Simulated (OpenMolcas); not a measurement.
# A workflow on SiH (SMILES [SiH])

Aim: a single-point energy (UHF/6-311G), then a single-point energy (CASSCF(3,3)/6-311G), then a single-point energy (CASPT2(3,3)/6-311G), then a single-point energy (SC-NEVPT2(3,3)/6-311G), then the energy (MRCI(3,3)/6-311G) of SiH. 

The results are computed with OpenMolcas 26.06.

5 further runs of the same task are left out: 2 that didn't finish, 3 set aside as unsound or not needed.

**What is known from experiment.**

Silylidyne, SiH: measured properties of the free radical

All values refer to the gas-phase diatomic molecule and, apart from the plasma measurement, describe its ground state. All are taken from reference works.

Electronic spectroscopy gives the rotational constant of the X ²Π state, B_e = 7.500 cm⁻¹ [5]. For ²⁸SiH this constant corresponds to the compiled bond lengths, which are 1.520 Å [2] and 1.521 Å [3].

For the vibration, molecular spectroscopy gives a harmonic wavenumber ω_e of 2045 cm⁻¹ for ²⁸SiH [4], while another compilation has 2041.8 cm⁻¹ [2]. Both are harmonic constants, so they compare directly with a calculated harmonic frequency and not with an anharmonic fundamental.

Laser-induced fluorescence detects the radical in silane or disilane plasmas, where it is excited from X ²Π to A ²Δ at 413 nm [6]. This corresponds to a photon energy of about 3.0 eV.

The compiled dissociation energy D₀ is 3.06 eV [4]. It is counted from the lowest vibrational level, so a well depth calculated without zero-point energy should be larger by roughly 0.13 eV, which far exceeds the last digit quoted.

Compiled thermochemical data give an enthalpy of formation from the elements of 376.6 ± 8.4 kJ/mol at 298 K [1]. That uncertainty, nearly 0.1 eV, limits how closely the value can test a calculated energy.

Sources

[1] a printed reference work, on enthalpies of formation of free radicals
[2] a printed reference work, on ab initio calculations of small molecule properties
[3] a printed reference work, on bond force constants and lengths of diatomic molecules
[4] a printed reference work, on spectroscopic constants of diatomic molecules
[5] a printed reference work, on spectroscopic constants of diatomic molecules
[6] a printed reference work, on laser-induced fluorescence detection of plasma species

This is context; the session makes no direct comparison.

## Step 1: The molecule

The species is SiH (2 atoms), meant as a doublet with charge 0. As SMILES, `[SiH]`. The Si1–H2 distance was set to 3.791 Å, away from the relaxed value.

## Step 2: The energy at UHF/6-311G (run 1)

step1.input reads:

```
&gateway
 baslib=$CurrDir
 coord
 2
 bohr
 Si     0.00000000     0.00000000    -4.29882458
 H      0.00000000     0.00000000     2.86588305
 basis=6-311G
 group=NoSym

&seward

&scf
 uhf
 spin=2
 scramble=0.25
 prorbitals=1 1
```

The basis set 6-311G is read from a file made from the Basis Set Exchange's data (not shown).

Run with:

```sh
$ export MOLCAS_MEM=1860
$ pymolcas step1.input > step1.log
```

What it wrote:

```text
--- Start Module: gateway ---
[...]
--- Stop Module: gateway /rc=_RC_ALL_IS_WELL_ ---
--- Start Module: seward ---
[...]
      Basis functions           24
--- Stop Module: seward /rc=_RC_ALL_IS_WELL_ ---
--- Start Module: scf ---
[...]
       Convergence after  28 Iterations
[...]
::    Total SCF energy                               -289.3283700172
[...]
      Total spin, S                                     0.9082335785
[...]
      Total electronic charge=   15.000000
      Total            charge=   -0.000000
[...]
      Dipole Moment (debye):
      Origin of the operator (angstrom)=    0.0000    0.0000   -2.1430
                   X=  1.2642E-04               Y=  1.1484E-04               Z= -1.0439E-01           Total=  1.0439E-01
      Quadrupole Moment (debye*angstrom):
[...]
--- Stop Module: scf /rc=_RC_ALL_IS_WELL_ ---
[...]
```

Wall time 2 s (1 thread of Arm Neoverse V1, shared host); peak memory 0.37 GiB.

## Step 3: A single-point energy at CASSCF(3,3)/6-311G (run 2)

step2.input reads:

```
&GATEWAY
  BasLib = $CurrDir
  Coord
  2
  bohr
  Si     0.00000000     0.00000000    -4.29882458
  H      0.00000000     0.00000000     2.86588305
  Basis = 6-311G
  Group = NoSym

&SEWARD

&RASSCF
  FileOrb = $CurrDir/step1.UnaOrb
  Spin = 2
  Nactel = 3 0 0
  Inactive = 6
  Ras2 = 3
  OrbListing = Nothing
```

The basis set 6-311G is read from a file made from the Basis Set Exchange's data (not shown).

Run with:

```sh
$ export MOLCAS_MEM=1860
$ pymolcas step2.input > step2.log
```

What it wrote:

```text
--- Start Module: gateway ---
[...]
--- Stop Module: gateway /rc=_RC_ALL_IS_WELL_ ---
--- Start Module: seward ---
[...]
      Basis functions           24
--- Stop Module: seward /rc=_RC_ALL_IS_WELL_ ---
--- Start Module: rasscf ---
[...]
      Number of active orbitals                  3
[...]
      Spin quantum number                      0.5
[...]
      Active orbitals                            3
[...]
      Number of CSFs                             8
[...]
      Number of root(s) required                 1
[...]
      Convergence after  9 iterations
[...]
      printout of CI-coefficients larger than  0.05 for root  1
      energy=    -289.348760
      conf/sym  111     Coeff  Weight
             1  2u0  -0.69909 0.48872
             4  udu   0.39876 0.15901
             6  uud   0.23023 0.05300
             8  0u2  -0.54705 0.29926
      Natural orbitals and occupation numbers for root  1
      sym 1:   1.189463   1.000000   0.810537
      ************************************************************************************************************************
      *                                                    Final results                                                     *
[...]
::    RASSCF root number  1 Total energy:   -289.34875991
[...]
      Total electronic charge=   15.000000
      Total            charge=   -0.000000
[...]
      Dipole Moment (debye):
      Origin of the operator (angstrom)=    0.0000    0.0000   -2.1430
                   X=  1.9436E-07               Y=  2.3373E-04               Z= -1.4972E-01           Total=  1.4972E-01
      Quadrupole Moment (debye*angstrom):
[...]
--- Stop Module: rasscf /rc=_RC_ALL_IS_WELL_ ---
[...]
```

It took 1.7 s on 1 thread of Arm Neoverse V1, shared host; peak memory 0.37 GiB.

## Step 4: A single-point energy at CASPT2(3,3)/6-311G (run 3)

step3.input reads:

```
&gateway
baslib=$CurrDir
coord
2
bohr
Si     0.00000000     0.00000000    -4.29882458
H      0.00000000     0.00000000     2.86588305
basis=6-311G
group=NoSym
&seward
&rasscf
fileorb=$CurrDir/step2.RasOrb
spin=2
nactel=3 0 0
inactive=6
ras2=3
orblisting=Nothing
&caspt2
imaginary=0.1
frozen=5
```

The basis set 6-311G is read from a file made from the Basis Set Exchange's data (not shown).

Run with:

```sh
$ export MOLCAS_MEM=1860
$ pymolcas step3.input > step3.log
```

What it wrote:

```text
--- Start Module: gateway ---
[...]
--- Stop Module: gateway /rc=_RC_ALL_IS_WELL_ ---
[...]
      Basis functions           24
[...]
--- Start Module: rasscf ---
[...]
      Number of active orbitals                  3
[...]
      Spin quantum number                      0.5
[...]
      Active orbitals                            3
[...]
      Number of CSFs                             8
[...]
      Number of root(s) required                 1
[...]
      Convergence after  4 iterations
[...]
      printout of CI-coefficients larger than  0.05 for root  1
      energy=    -289.348760
      conf/sym  111     Coeff  Weight
             1  2u0  -0.69908 0.48871
             4  udu   0.39877 0.15901
             6  uud   0.23023 0.05300
             8  0u2  -0.54706 0.29927
      Natural orbitals and occupation numbers for root  1
      sym 1:   1.189441   1.000000   0.810559
      ************************************************************************************************************************
      *                                                    Final results                                                     *
[...]
::    RASSCF root number  1 Total energy:   -289.34875993
[...]
      Total electronic charge=   15.000000
      Total            charge=   -0.000000
[...]
      Dipole Moment (debye):
      Origin of the operator (angstrom)=    0.0000    0.0000   -2.1430
                   X=  3.1326E-06               Y=  2.4687E-04               Z= -1.5047E-01           Total=  1.5047E-01
      Quadrupole Moment (debye*angstrom):
[...]
--- Stop Module: rasscf /rc=_RC_ALL_IS_WELL_ ---
--- Start Module: caspt2 ---
[...]
 ###    WARNING: User changed nr of frozen orbitals.                         ###
 ###############################################################################
[...]
      E2 (Variational):          -0.0171686765
      Total energy:            -289.3659286107
[...]
      Reference weight:           0.98881
[...]
::    CASPT2 Root  1     Total energy:   -289.36592861
[...]
--- Stop Module: caspt2 /rc=_RC_ALL_IS_WELL_ ---
[...]
```

Wall time 1.7 s (1 thread of Arm Neoverse V1, shared host); peak memory 0.37 GiB.

## Step 5: The energy at SC-NEVPT2(3,3)/6-311G (run 4)

step4.inp reads:

```
* HSi NEVPT2

&GATEWAY
  BasLib
  $CurrDir
  Coord
  2
  bohr
  Si     0.00000000     0.00000000    -4.29882458
  H      0.00000000     0.00000000     2.86588305
  Basis
  6-311G
  Group
  NoSym

&SEWARD

&RASSCF
  FileOrb
  $CurrDir/step2.RasOrb
  Spin
  2
  Nactel
  3 0 0
  Inactive
  6
  Ras2
  3
  OrbListing
  Nothing

&CASPT2
  SC-NEVPT2
  Frozen
  5
```

The basis set 6-311G is read from a file made from the Basis Set Exchange's data (not shown).

Run with:

```sh
$ export MOLCAS_MEM=1860
$ pymolcas step4.inp > step4.log
```

What it wrote:

```text
--- Start Module: gateway ---
[...]
--- Stop Module: gateway /rc=_RC_ALL_IS_WELL_ ---
[...]
      Basis functions           24
[...]
--- Start Module: rasscf ---
[...]
      Number of active orbitals                  3
[...]
      Spin quantum number                      0.5
[...]
      Active orbitals                            3
[...]
      Number of CSFs                             8
[...]
      Number of root(s) required                 1
[...]
      Convergence after  4 iterations
[...]
      printout of CI-coefficients larger than  0.05 for root  1
      energy=    -289.348760
      conf/sym  111     Coeff  Weight
             1  2u0  -0.69908 0.48871
             4  udu   0.39877 0.15901
             6  uud   0.23023 0.05300
             8  0u2  -0.54706 0.29927
      Natural orbitals and occupation numbers for root  1
      sym 1:   1.189441   1.000000   0.810559
      ************************************************************************************************************************
      *                                                    Final results                                                     *
[...]
::    RASSCF root number  1 Total energy:   -289.34875993
[...]
      Total electronic charge=   15.000000
      Total            charge=   -0.000000
[...]
      Dipole Moment (debye):
      Origin of the operator (angstrom)=    0.0000    0.0000   -2.1430
                   X=  3.1326E-06               Y=  2.4687E-04               Z= -1.5047E-01           Total=  1.5047E-01
      Quadrupole Moment (debye*angstrom):
[...]
--- Stop Module: rasscf /rc=_RC_ALL_IS_WELL_ ---
--- Start Module: caspt2 ---
[...]
 ###    WARNING: User changed nr of frozen orbitals.                         ###
 ###############################################################################
[...]
      E2 (Variational):          -0.0166611842
[...]
      E2 (Variational):          -0.0166585675
      Total energy:            -289.3654185017
[...]
      Reference weight:           0.98950
[...]
::    SC-NEVPT2 Root  1     Total energy:   -289.36541850
[...]
--- Stop Module: caspt2 /rc=_RC_ALL_IS_WELL_ ---
[...]
```

Run time: 1.7 s. Hardware: 1 thread of Arm Neoverse V1, shared host; peak memory 0.37 GiB.

## Step 6: A single-point energy at MRCI(3,3)/6-311G (run 5)

step5.input reads:

```
* HSi MRCI
>>> EXPORT MOLCAS_PRINT=2
&gateway
baslib
$CurrDir
coord
2
bohr
Si     0.00000000     0.00000000    -4.29882458
H      0.00000000     0.00000000     2.86588305
basis
6-311G
group
NoSym
&seward
&rasscf
fileorb
$CurrDir/step2.RasOrb
spin
2
nactel
3 0 0
inactive
6
ras2
3
orblisting
Nothing
&motra
lumorb
frozen
5
&guga
electrons
5
spin
2
inactive
1
active
3
ciall
1
&mrci
sdci
```

The basis set 6-311G is read from a file made from the Basis Set Exchange's data (not shown).

Run with:

```sh
$ export MOLCAS_MEM=1860
$ pymolcas step5.input > step5.log
```

What it wrote:

```text
--- Start Module: gateway ---
[...]
--- Stop Module: gateway /rc=_RC_ALL_IS_WELL_ ---
[...]
      Basis functions           24
[...]
      Number of active orbitals                  3
[...]
      Spin quantum number                      0.5
[...]
      Active orbitals                            3
[...]
      Number of CSFs                             8
[...]
      Number of root(s) required                 1
[...]
      Convergence after  4 iterations
[...]
      printout of CI-coefficients larger than  0.05 for root  1
      energy=    -289.348760
      conf/sym  111     Coeff  Weight
             1  2u0  -0.69908 0.48871
             4  udu   0.39877 0.15901
             6  uud   0.23023 0.05300
             8  0u2  -0.54706 0.29927
      Natural orbitals and occupation numbers for root  1
      sym 1:   1.189441   1.000000   0.810559
      ************************************************************************************************************************
      *                                                    Final results                                                     *
[...]
::    RASSCF root number  1 Total energy:   -289.34875993
[...]
      Dipole Moment (debye):
      Origin of the operator (angstrom)=    0.0000    0.0000   -2.1430
                   X=  3.1326E-06               Y=  2.4687E-04               Z= -1.5047E-01           Total=  1.5047E-01
      Quadrupole Moment (debye*angstrom):
[...]
      *** WARNING: Default frozen orbitals is overwritten by user input.
      *** Default values:   2
[...]
--- Start Module: guga ---
[...]
--- Stop Module: guga /rc=_RC_ALL_IS_WELL_ ---
--- Start Module: mrci ---
[...]
       (But an ACPF correction will be computed)
       USE THE DEFAULT ACPF G-VALUE GFAC=  0.40000000000000002
[...]
                      CI ENERGY:  -289.37479264
[...]
                ACPF CORRECTION:    -0.00045705
[...]
      Total electronic charge=   15.000000
      Total            charge=    0.000000
[...]
     ACPF CORRECTION:     -0.00045705
[...]
  CI State   1     Total energy:   -289.37479264     QDav:     -0.00077076     QACPF:     -0.00045705
[...]
--- Stop Module: mrci /rc=_RC_ALL_IS_WELL_ ---
[...]
```

Run time: 1.8 s. Hardware: 1 thread of Arm Neoverse V1, shared host; peak memory 0.37 GiB.

## Step 7: Results

```
                                                    quantity          value
                             run 1, UHF/6-311G: total energy  -289.32837 Eh
                            run 1, UHF/6-311G: dipole moment         0.10 D
       run 1, UHF/6-311G: HOMO energy (highest over α and β)       -7.58 eV
        run 1, UHF/6-311G: LUMO energy (lowest over α and β)        0.07 eV
                                     run 1, UHF/6-311G: ⟨S²⟩          1.733
                     run 2, CASSCF(3,3)/6-311G: total energy  -289.34876 Eh
   run 2, CASSCF(3,3)/6-311G: dipole moment (CASSCF density)         0.15 D
                     run 3, CASPT2(3,3)/6-311G: total energy  -289.36593 Eh
   run 3, CASPT2(3,3)/6-311G: dipole moment (CASSCF density)         0.15 D
                  run 4, SC-NEVPT2(3,3)/6-311G: total energy  -289.36542 Eh
run 4, SC-NEVPT2(3,3)/6-311G: dipole moment (CASSCF density)         0.15 D
                       run 5, MRCI(3,3)/6-311G: total energy  -289.37479 Eh
     run 5, MRCI(3,3)/6-311G: dipole moment (CASSCF density)         0.15 D
```

**Reading.** ⟨S²⟩ (run 1, UHF/6-311G) is 1.73 where a pure doublet has 0.75: the reference is spin-contaminated. The run (run 1, UHF/6-311G) may have ended on a state above the lowest.
